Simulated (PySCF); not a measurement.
# CH₃Br: NMR shieldings, spin-spin couplings, relativistic core levels

Aim: compute the NMR shieldings, spin-spin couplings, relativistic core levels of CH₃Br (`CBr`).

Computed with PySCF 2.14.0 and routines of our own; the level stands in each step. Atoms count from 0.

**What is known from experiment.**

Bromomethane is a symmetric top of C₃ᵥ symmetry, in which a polar single bond along the threefold axis joins a methyl group to bromine. The values below are compiled ones from reference works, and serve as a guide rather than as a fine test of a calculation.

The length of the C–Br bond is given as 1.939 Å from spectroscopy [6], as 1.936 Å in an older literature value [7] and as 193 pm [5]. The rotational constant B, perpendicular to the axis, is 9568.19 MHz [12]; the ground-state B₀ of 0.319160 cm⁻¹ [1] is the same result in other units. Its size fits the isotopologue with ⁷⁹Br, whose mass is the one to use in a comparison.

The polarity of the bond shows in the gas-phase dipole moment, listed as 1.82 D [2], 1.822 D [3] and 1.81 D [4]. The mean polarisability is 5.51 × 10⁻²⁴ cm³, an older value [17].

Infrared spectroscopy of the gas gives all six fundamentals. The C–Br stretch ν₃ lies at 611 cm⁻¹, the methyl rock ν₆ at 953.8 cm⁻¹, and the symmetric and degenerate methyl deformations ν₂ and ν₅ at 1305.1 and 1443.1 cm⁻¹ [1]. The symmetric and degenerate C–H stretches, ν₁ and ν₄, are at 2972 and 3056.3 cm⁻¹ [1]. These are observed, anharmonic frequencies: harmonic ones would be higher, by roughly 4 % for the C–H stretches and by only 1 or 2 % for the C–Br stretch.

Breaking the C–Br bond to give CH₃ and Br takes 294 kJ/mol [5]. A static well depth computed without spin-orbit coupling should be larger, for two reasons. The molecule loses roughly 17 kJ/mol of zero-point energy on dissociation, and spin-orbit coupling lowers the free bromine atom by roughly 15 kJ/mol.

The standard enthalpy of formation of the gas is −35.5 kJ/mol in one reference work [10] and −35.4 kJ/mol in another [11]. An older compilation has −8.4 kcal/mol at 298 K, or about −35 kJ/mol, and −4.72 kcal/mol at 0 K [9]. The two temperatures thus differ by 3.7 kcal/mol, and a computed value has to be matched to the right one. By convention the standard state of bromine at 298 K is the liquid, not gaseous Br₂.

The lone pairs on bromine govern the remaining energies. The first ionisation potential is 10.54 eV, a literature value quoted in a reference work [16], and the proton affinity is 664.2 kJ/mol [8]. In the ultraviolet, the A–X absorption is a continuum with its maximum at 49000 cm⁻¹ [1]; this is the top of a broad band, not an adiabatic excitation energy.

Methyl proton shifts of 2.69 ppm [13], 2.7 ppm [14] and, relative to tetramethylsilane, 2.68 ppm [15] are also tabulated. They are probably solution values, and so are doubtful as data for the free molecule.

Sources

[1] a printed reference work, on electronic states and constants of methyl halide molecules
[2] a printed reference work, on dipole moments of bonds and organic groups
[3] a printed reference work, on permittivity and dipole moments of gases
[4] a printed reference work, on selected electric dipole moments of small molecules
[5] a printed reference work, on naming, properties and preparation of alkyl halides
[6] a printed reference work, on bond lengths and angles of small carbon compounds
[7] a printed reference work, on hydrolysis kinetics and structure of acyl halides
[8] a printed reference work, on gas-phase proton affinities of small molecules
[9] a printed reference work, on thermochemical properties of small carbon compounds
[10] a printed reference work, on standard thermodynamic properties of carbon compounds
[11] a printed reference work, on standard thermodynamic properties of chemical substances
[12] a printed reference work, on rotational energy levels of symmetric rotor molecules
[13] a printed reference work, on organic acidities, proton shifts and infrared bands
[14] a printed reference work, on proton NMR shifts, units and azeotrope tables
[15] a printed reference work, on proton NMR chemical shifts and substituent effects
[16] a printed reference work, on ion-molecule reactions of neopentane with additives
[17] a printed reference work, on dielectric and polar properties of organic molecules

The runs below aren't set against these values.

## Step 1: The system as given

5 atoms, charge 0, multiplicity 1; geometry from: GFN2-xTB.

## Step 2: Optimising the geometry at PBE0-D3(BJ)/def2-SVP

What the job is given:

```
{"job": {"xc": "PBE0", "basis": "def2-SVP", "d3": "d3bj", "grid": 1, "maxiter": 30, "kind": "geom"}, "charge": 0, "multiplicity": 1}
C     -0.183617    -0.001698     0.003868
Br     1.752428     0.021016    -0.073167
H     -0.549072    -0.539919    -0.864554
H     -0.532911     1.025563    -0.003811
H     -0.478206    -0.502109     0.920479
```

On the command line:

```bash
OMP_NUM_THREADS=1 python heavy_run.py task.json out
```

One launch serves the whole session: the jobs run in the order shown.

Standard output:

```text
step   0  E = -2613.37520197  max force = 0.009662
step   1  E = -2613.37543662  max force = 0.001628
step   2  E = -2613.37544146  max force = 0.000242
optimisation converged
```

It took 3 s on 1 thread of Arm Neoverse V2, shared host; peak memory 0.29 GiB.

The steps of the relaxation:

| step | energy from step 0 (eV) | largest force component (eV/Å) |
| --- | --- | --- |
| 0 | 0.0000 | 0.4968 |
| 1 | -0.0064 | 0.0837 |
| 2 | -0.0065 | 0.0124 |

Distances of close pairs at the start and the end, largest changes first:

```csv
bond,before (Å),after (Å),change (Å)
C0–H3,1.085,1.096,+0.011
C0–H4,1.085,1.096,+0.011
C0–H2,1.085,1.096,+0.011
C0–Br1,1.938,1.929,-0.008
```

The final coordinates are the input of the step that follows.

```
                         at the end point                value
  point group (found at 0.08 Å tolerance)                  C3v
rotational constants (GHz, main isotopes)  154.8, 9.650, 9.650
                        dipole moment (D)                 1.81
```

## Step 3: NMR shieldings: PBE0/pcJ-1 Br:dyall-v2z, spin–orbit

What the job is given:

```
{"job": {"kind": "hnmr", "xc": "PBE0", "basis": {"default": "pcJ-1", "Br": "dyall-v2z"}, "rel": "so"}, "charge": 0, "multiplicity": 1}
C     -0.232113    -0.020704     0.007365
Br     1.695631    -0.003990    -0.067406
H     -0.609646    -0.562152    -0.867347
H     -0.589702     1.015114    -0.000803
H     -0.540262    -0.524017     0.930690
```

With the program's defaults for keys left out, this is: PBE0/pcJ-1 Br:dyall-v2z GIAO NMR shielding, X2C with spin-orbit coupling, screened-nuclear two-electron part, Gaussian nuclei, gas phase.

Standard output:

```text
spin-free SCF
coarse grid: 19928 points
cycle   1  E = -2645.8827552106  dE = -1.227e-01  |g| = 2.361e-01  |ddm| = 1.611e+00
cycle   2  E = -2645.8868709604  dE = -4.116e-03  |g| = 8.543e-02  |ddm| = 3.148e-01
cycle   3  E = -2645.8883115218  dE = -1.441e-03  |g| = 6.241e-02  |ddm| = 1.654e-01
cycle   4  E = -2645.8888513101  dE = -5.398e-04  |g| = 1.402e-02  |ddm| = 4.780e-02
cycle   5  E = -2645.8888763121  dE = -2.500e-05  |g| = 2.927e-03  |ddm| = 8.706e-03
cycle   6  E = -2645.8888781646  dE = -1.853e-06  |g| = 5.674e-04  |ddm| = 2.224e-03
final grid: 40400 points
cycle   7  E = -2645.8890208229  dE =  5.971e-09  |g| = 9.296e-04  |ddm| = 1.041e-03
cycle   8  E = -2645.8890206717  dE =  1.512e-07  |g| = 1.084e-03  |ddm| = 1.333e-03
cycle   9  E = -2645.8890209673  dE = -2.957e-07  |g| = 1.480e-04  |ddm| = 8.816e-04
cycle  10  E = -2645.8890209711  dE = -3.742e-09  |g| = 5.827e-05  |ddm| = 9.458e-05
converged SCF energy = -2645.8890209711
two-component SCF
cycle   1  E = -2645.8222085759  dE = -2.646e+03  |FDS-SDF| = 2.194e+01
cycle   2  E = -2645.9669173735  dE = -1.447e-01  |FDS-SDF| = 9.656e-02
cycle   3  E = -2645.9670495003  dE = -1.321e-04  |FDS-SDF| = 4.056e-03
cycle   4  E = -2645.9670593091  dE = -9.809e-06  |FDS-SDF| = 1.917e-03
cycle   5  E = -2645.9670605948  dE = -1.286e-06  |FDS-SDF| = 9.511e-04
cycle   6  E = -2645.9670611342  dE = -5.393e-07  |FDS-SDF| = 1.430e-04
cycle   7  E = -2645.9670611500  dE = -1.586e-08  |FDS-SDF| = 8.353e-05
converged, E = -2645.9670611500

Field gradients (au) and densities at the nuclei (bohr^-3)
atom        Vxx        Vyy        Vzz        centre      nuclear mean
  0 C     -0.2054    -0.2055     0.4109        125.789        125.787
  1 Br    -4.2454    -4.2455     8.4909      40817.297      40757.545
  2 H     -0.1353    -0.1504     0.2857          0.472          0.472
  3 H     -0.1352    -0.1504     0.2857          0.472          0.472
  4 H     -0.1353    -0.1504     0.2857          0.472          0.472
without picture change
  1 Br                           8.7771                     66240.548

Core orbital energies (eV)
atom   shell        mean    spread
  1 Br 1s       -13364.332   0.000
  1 Br 2s        -1753.657   0.000
  1 Br 3s         -246.668   0.000
  1 Br 4s          -22.112   0.000
  1 Br 2p1/2     -1577.278   0.000
  1 Br 2p3/2     -1529.927   0.073
  1 Br 3p1/2      -184.964   0.000
  1 Br 3p3/2      -178.021   0.244
  1 Br 3d3/2       -71.038   0.271
  1 Br 3d5/2       -69.945   0.366

Shielding tensors (ppm)
atom      isotropic    diamagn.    paramagn.     s11        s22        s33       span
  0 C       177.70      247.65      -69.94     169.64     169.65     193.82      24.18
  1 Br     2828.59     2985.57     -156.98    2592.78    2592.78    3300.20     707.42
  2 H        28.89       28.56        0.33      22.73      26.35      37.58      14.85
  3 H        28.89       28.57        0.32      22.73      26.35      37.58      14.85
  4 H        28.89       28.56        0.33      22.73      26.35      37.58      14.85
```

Run time: 19 s. Hardware: 1 thread of Arm Neoverse V2, shared host; peak memory 0.75 GiB.

Key values:

```
                       quantity       value
energy from spin-orbit coupling  -0.0780 Eh
```

## Step 4: Spin-spin couplings: PBE0/pcJ-1 Br:dyall-v2z, spin–orbit

What the job is given:

```
{"job": {"kind": "hj", "xc": "PBE0", "basis": {"default": "pcJ-1", "Br": "dyall-v2z"}, "rel": "so", "atoms": [1]}, "charge": 0, "multiplicity": 1}
C     -0.232113    -0.020704     0.007365
Br     1.695631    -0.003990    -0.067406
H     -0.609646    -0.562152    -0.867347
H     -0.589702     1.015114    -0.000803
H     -0.540262    -0.524017     0.930690
```

With the program's defaults for keys left out, this is: PBE0/pcJ-1 Br:dyall-v2z indirect spin-spin coupling, X2C with spin-orbit coupling, screened-nuclear two-electron part, Gaussian nuclei, gas phase.

Standard output:

```text
spin-free SCF
coarse grid: 19928 points
cycle   1  E = -2645.8827552106  dE = -1.227e-01  |g| = 2.361e-01  |ddm| = 1.611e+00
cycle   2  E = -2645.8868709604  dE = -4.116e-03  |g| = 8.543e-02  |ddm| = 3.148e-01
cycle   3  E = -2645.8883115218  dE = -1.441e-03  |g| = 6.241e-02  |ddm| = 1.654e-01
cycle   4  E = -2645.8888513101  dE = -5.398e-04  |g| = 1.402e-02  |ddm| = 4.780e-02
cycle   5  E = -2645.8888763121  dE = -2.500e-05  |g| = 2.927e-03  |ddm| = 8.706e-03
cycle   6  E = -2645.8888781646  dE = -1.853e-06  |g| = 5.674e-04  |ddm| = 2.224e-03
final grid: 40400 points
cycle   7  E = -2645.8890208229  dE =  5.971e-09  |g| = 9.296e-04  |ddm| = 1.041e-03
cycle   8  E = -2645.8890206717  dE =  1.512e-07  |g| = 1.084e-03  |ddm| = 1.333e-03
cycle   9  E = -2645.8890209673  dE = -2.957e-07  |g| = 1.480e-04  |ddm| = 8.816e-04
cycle  10  E = -2645.8890209711  dE = -3.742e-09  |g| = 5.827e-05  |ddm| = 9.458e-05
converged SCF energy = -2645.8890209711
two-component SCF
cycle   1  E = -2645.8222085759  dE = -2.646e+03  |FDS-SDF| = 2.194e+01
cycle   2  E = -2645.9669173735  dE = -1.447e-01  |FDS-SDF| = 9.656e-02
cycle   3  E = -2645.9670495003  dE = -1.321e-04  |FDS-SDF| = 4.056e-03
cycle   4  E = -2645.9670593091  dE = -9.809e-06  |FDS-SDF| = 1.917e-03
cycle   5  E = -2645.9670605948  dE = -1.286e-06  |FDS-SDF| = 9.511e-04
cycle   6  E = -2645.9670611342  dE = -5.393e-07  |FDS-SDF| = 1.430e-04
cycle   7  E = -2645.9670611500  dE = -1.586e-08  |FDS-SDF| = 8.353e-05
converged, E = -2645.9670611500

Indirect spin-spin couplings
  i        j     bonds      J/Hz   K/1e19 T2/J   anisotropy/Hz
  1  79Br   0  13C    1      -80.24     -105.65        71.4
  1  79Br   2   1H    2       20.32        6.73        39.2
  1  79Br   3   1H    2       20.31        6.73        39.2
  1  79Br   4   1H    2       20.32        6.73        39.2
```

Wall time 16 s (1 thread of Arm Neoverse V2, shared host); peak memory 0.58 GiB.

Key values:

```
                       quantity       value
energy from spin-orbit coupling  -0.0780 Eh
```

## Step 5: Relativistic core levels: PBE0/pcJ-1 Br:dyall-v2z, spin–orbit

What the job is given:

```
{"job": {"kind": "hxps", "xc": "PBE0", "basis": {"default": "pcJ-1", "Br": "dyall-v2z"}, "rel": "so", "holes": [[1, "3d"]]}, "charge": 0, "multiplicity": 1}
C     -0.232113    -0.020704     0.007365
Br     1.695631    -0.003990    -0.067406
H     -0.609646    -0.562152    -0.867347
H     -0.589702     1.015114    -0.000803
H     -0.540262    -0.524017     0.930690
```

Method: PBE0/pcJ-1 Br:dyall-v2z core ionisation, delta-SCF with one localised hole, X2C with spin-orbit coupling, screened-nuclear two-electron part, Gaussian nuclei, gas phase.

Standard output:

```text
spin-free SCF
coarse grid: 19928 points
cycle   1  E = -2645.8827552106  dE = -1.227e-01  |g| = 2.361e-01  |ddm| = 1.611e+00
cycle   2  E = -2645.8868709604  dE = -4.116e-03  |g| = 8.543e-02  |ddm| = 3.148e-01
cycle   3  E = -2645.8883115218  dE = -1.441e-03  |g| = 6.241e-02  |ddm| = 1.654e-01
cycle   4  E = -2645.8888513101  dE = -5.398e-04  |g| = 1.402e-02  |ddm| = 4.780e-02
cycle   5  E = -2645.8888763121  dE = -2.500e-05  |g| = 2.927e-03  |ddm| = 8.706e-03
cycle   6  E = -2645.8888781646  dE = -1.853e-06  |g| = 5.674e-04  |ddm| = 2.224e-03
final grid: 40400 points
cycle   7  E = -2645.8890208229  dE =  5.971e-09  |g| = 9.296e-04  |ddm| = 1.041e-03
cycle   8  E = -2645.8890206717  dE =  1.512e-07  |g| = 1.084e-03  |ddm| = 1.333e-03
cycle   9  E = -2645.8890209673  dE = -2.957e-07  |g| = 1.480e-04  |ddm| = 8.816e-04
cycle  10  E = -2645.8890209711  dE = -3.742e-09  |g| = 5.827e-05  |ddm| = 9.458e-05
converged SCF energy = -2645.8890209711
two-component SCF
cycle   1  E = -2645.8222085759  dE = -2.646e+03  |FDS-SDF| = 2.194e+01
cycle   2  E = -2645.9669173735  dE = -1.447e-01  |FDS-SDF| = 9.656e-02
cycle   3  E = -2645.9670495003  dE = -1.321e-04  |FDS-SDF| = 4.056e-03
cycle   4  E = -2645.9670593091  dE = -9.809e-06  |FDS-SDF| = 1.917e-03
cycle   5  E = -2645.9670605948  dE = -1.286e-06  |FDS-SDF| = 9.511e-04
cycle   6  E = -2645.9670611342  dE = -5.393e-07  |FDS-SDF| = 1.430e-04
cycle   7  E = -2645.9670611500  dE = -1.586e-08  |FDS-SDF| = 8.353e-05
converged, E = -2645.9670611500

Field gradients (au) and densities at the nuclei (bohr^-3)
atom        Vxx        Vyy        Vzz        centre      nuclear mean
  0 C     -0.2054    -0.2055     0.4109        125.789        125.787
  1 Br    -4.2454    -4.2455     8.4909      40817.297      40757.545
  2 H     -0.1353    -0.1504     0.2857          0.472          0.472
  3 H     -0.1352    -0.1504     0.2857          0.472          0.472
  4 H     -0.1353    -0.1504     0.2857          0.472          0.472
without picture change
  1 Br                           8.7771                     66240.548

Core orbital energies (eV)
atom   shell        mean    spread
  1 Br 1s       -13364.332   0.000
  1 Br 2s        -1753.657   0.000
  1 Br 3s         -246.668   0.000
  1 Br 4s          -22.112   0.000
  1 Br 2p1/2     -1577.278   0.000
  1 Br 2p3/2     -1529.927   0.073
  1 Br 3p1/2      -184.964   0.000
  1 Br 3p3/2      -178.021   0.244
  1 Br 3d3/2       -71.038   0.271
  1 Br 3d5/2       -69.945   0.366

hole in 3d5/2 of atom 1
cycle   1  E = -2642.8224594580  dE = -2.643e+03  |FDS-SDF| = 2.197e+00
cycle   2  E = -2642.9491207052  dE = -1.267e-01  |FDS-SDF| = 2.158e+00
cycle   3  E = -2643.1711909636  dE = -2.221e-01  |FDS-SDF| = 1.262e-01
cycle   4  E = -2643.1729944607  dE = -1.803e-03  |FDS-SDF| = 3.660e-02
cycle   5  E = -2643.1732849982  dE = -2.905e-04  |FDS-SDF| = 1.007e-02
cycle   6  E = -2643.1733095800  dE = -2.458e-05  |FDS-SDF| = 1.178e-03
cycle   7  E = -2643.1733100333  dE = -4.533e-07  |FDS-SDF| = 2.438e-04
cycle   8  E = -2643.1733100939  dE = -6.057e-08  |FDS-SDF| = 9.306e-05
converged, E = -2643.1733100939

Core binding energies (eV)
atom   line    delta-SCF   -orbital   splitting
  1 Br 3d5/2      75.944      69.94     1.093
```

Run time: 11 s. Hardware: 1 thread of Arm Neoverse V2, shared host; peak memory 0.66 GiB.

Key values:

```
                       quantity       value
energy from spin-orbit coupling  -0.0780 Eh
```

## Step 6: NMR shieldings: PBE0/pcJ-1 Br:dyall-v2z, non-relativistic

What the job is given:

```
{"job": {"kind": "hnmr", "xc": "PBE0", "basis": {"default": "pcJ-1", "Br": "dyall-v2z"}, "rel": "nr"}, "charge": 0, "multiplicity": 1}
C     -0.232113    -0.020704     0.007365
Br     1.695631    -0.003990    -0.067406
H     -0.609646    -0.562152    -0.867347
H     -0.589702     1.015114    -0.000803
H     -0.540262    -0.524017     0.930690
```

Method: PBE0/pcJ-1 Br:dyall-v2z GIAO NMR shielding, non-relativistic, Gaussian nuclei, gas phase.

Standard output:

```text
non-relativistic SCF
coarse grid: 19928 points
cycle   1  E = -2613.6978881841  dE = -2.144e+01  |g| = 2.204e+00  |ddm| = 1.712e+00
cycle   2  E = -2613.7096279557  dE = -1.174e-02  |g| = 8.350e-01  |ddm| = 2.617e-01
cycle   3  E = -2613.7226430973  dE = -1.302e-02  |g| = 3.751e-01  |ddm| = 2.018e-01
cycle   4  E = -2613.7275664508  dE = -4.923e-03  |g| = 3.750e-02  |ddm| = 1.201e-01
cycle   5  E = -2613.7277679948  dE = -2.015e-04  |g| = 1.254e-02  |ddm| = 4.039e-02
cycle   6  E = -2613.7278087475  dE = -4.075e-05  |g| = 1.852e-03  |ddm| = 9.776e-03
cycle   7  E = -2613.7278094510  dE = -7.035e-07  |g| = 5.840e-05  |ddm| = 1.890e-03
final grid: 40400 points
cycle   8  E = -2613.7278010832  dE = -3.593e-09  |g| = 4.041e-05  |ddm| = 2.369e-04
converged SCF energy = -2613.7278010832
check of the scalar solution
cycle   1  E = -2613.7278010832  dE = -2.614e+03  |FDS-SDF| = 4.041e-05
cycle   2  E = -2613.7278010834  dE = -1.605e-10  |FDS-SDF| = 2.507e-05
converged, E = -2613.7278010834

Field gradients (au) and densities at the nuclei (bohr^-3)
atom        Vxx        Vyy        Vzz        centre      nuclear mean
  0 C     -0.2059    -0.2059     0.4118        125.214        125.212
  1 Br    -3.9829    -3.9830     7.9659      29275.474      29251.647
  2 H     -0.1351    -0.1506     0.2857          0.472          0.472
  3 H     -0.1351    -0.1506     0.2856          0.472          0.472
  4 H     -0.1351    -0.1506     0.2857          0.472          0.472

Core orbital energies (eV)
atom   shell        mean    spread
  1 Br 1s       -13147.991   0.000
  1 Br 2s        -1703.489   0.000
  1 Br 3s         -238.310   0.000
  1 Br 4s          -21.490   0.000
  1 Br 2p        -1533.948   0.109
  1 Br 3p         -178.543   0.369
  1 Br 3d          -72.065   0.403

Shielding tensors (ppm)
atom      isotropic    diamagn.    paramagn.     s11        s22        s33       span
  0 C       164.41      248.40      -83.99     150.30     150.31     192.61      42.30
  1 Br     2507.90     3121.57     -613.67    2237.84    2237.84    3048.02     810.18
  2 H        28.78       28.50        0.28      22.40      26.29      37.67      15.27
  3 H        28.78       28.51        0.27      22.40      26.29      37.67      15.27
  4 H        28.78       28.50        0.28      22.40      26.29      37.67      15.27
```

Wall time 5.5 s (1 thread of Arm Neoverse V2, shared host); peak memory 0.7 GiB.

## Step 7: Spin-spin couplings: PBE0/pcJ-1 Br:dyall-v2z, non-relativistic

What the job is given:

```
{"job": {"kind": "hj", "xc": "PBE0", "basis": {"default": "pcJ-1", "Br": "dyall-v2z"}, "rel": "nr", "atoms": [1]}, "charge": 0, "multiplicity": 1}
C     -0.232113    -0.020704     0.007365
Br     1.695631    -0.003990    -0.067406
H     -0.609646    -0.562152    -0.867347
H     -0.589702     1.015114    -0.000803
H     -0.540262    -0.524017     0.930690
```

With the program's defaults for keys left out, this is: PBE0/pcJ-1 Br:dyall-v2z indirect spin-spin coupling, non-relativistic, Gaussian nuclei, gas phase.

Standard output:

```text
non-relativistic SCF
coarse grid: 19928 points
cycle   1  E = -2613.6978881841  dE = -2.144e+01  |g| = 2.204e+00  |ddm| = 1.712e+00
cycle   2  E = -2613.7096279557  dE = -1.174e-02  |g| = 8.350e-01  |ddm| = 2.617e-01
cycle   3  E = -2613.7226430973  dE = -1.302e-02  |g| = 3.751e-01  |ddm| = 2.018e-01
cycle   4  E = -2613.7275664508  dE = -4.923e-03  |g| = 3.750e-02  |ddm| = 1.201e-01
cycle   5  E = -2613.7277679948  dE = -2.015e-04  |g| = 1.254e-02  |ddm| = 4.039e-02
cycle   6  E = -2613.7278087475  dE = -4.075e-05  |g| = 1.852e-03  |ddm| = 9.776e-03
cycle   7  E = -2613.7278094510  dE = -7.035e-07  |g| = 5.840e-05  |ddm| = 1.890e-03
final grid: 40400 points
cycle   8  E = -2613.7278010832  dE = -3.593e-09  |g| = 4.041e-05  |ddm| = 2.369e-04
converged SCF energy = -2613.7278010832
two-component SCF
cycle   1  E = -2613.7278010833  dE = -2.614e+03  |FDS-SDF| = 4.041e-05
cycle   2  E = -2613.7278010834  dE = -1.737e-10  |FDS-SDF| = 2.507e-05
converged, E = -2613.7278010834

Indirect spin-spin couplings
  i        j     bonds      J/Hz   K/1e19 T2/J   anisotropy/Hz
  1  79Br   0  13C    1      -76.38     -100.57       110.1
  1  79Br   2   1H    2       20.18        6.68       -38.3
  1  79Br   3   1H    2       20.18        6.68       -38.3
  1  79Br   4   1H    2       20.18        6.68       -38.3
```

It took 9.8 s on 1 thread of Arm Neoverse V2, shared host; peak memory 0.62 GiB.

[end of part 1 of 2]
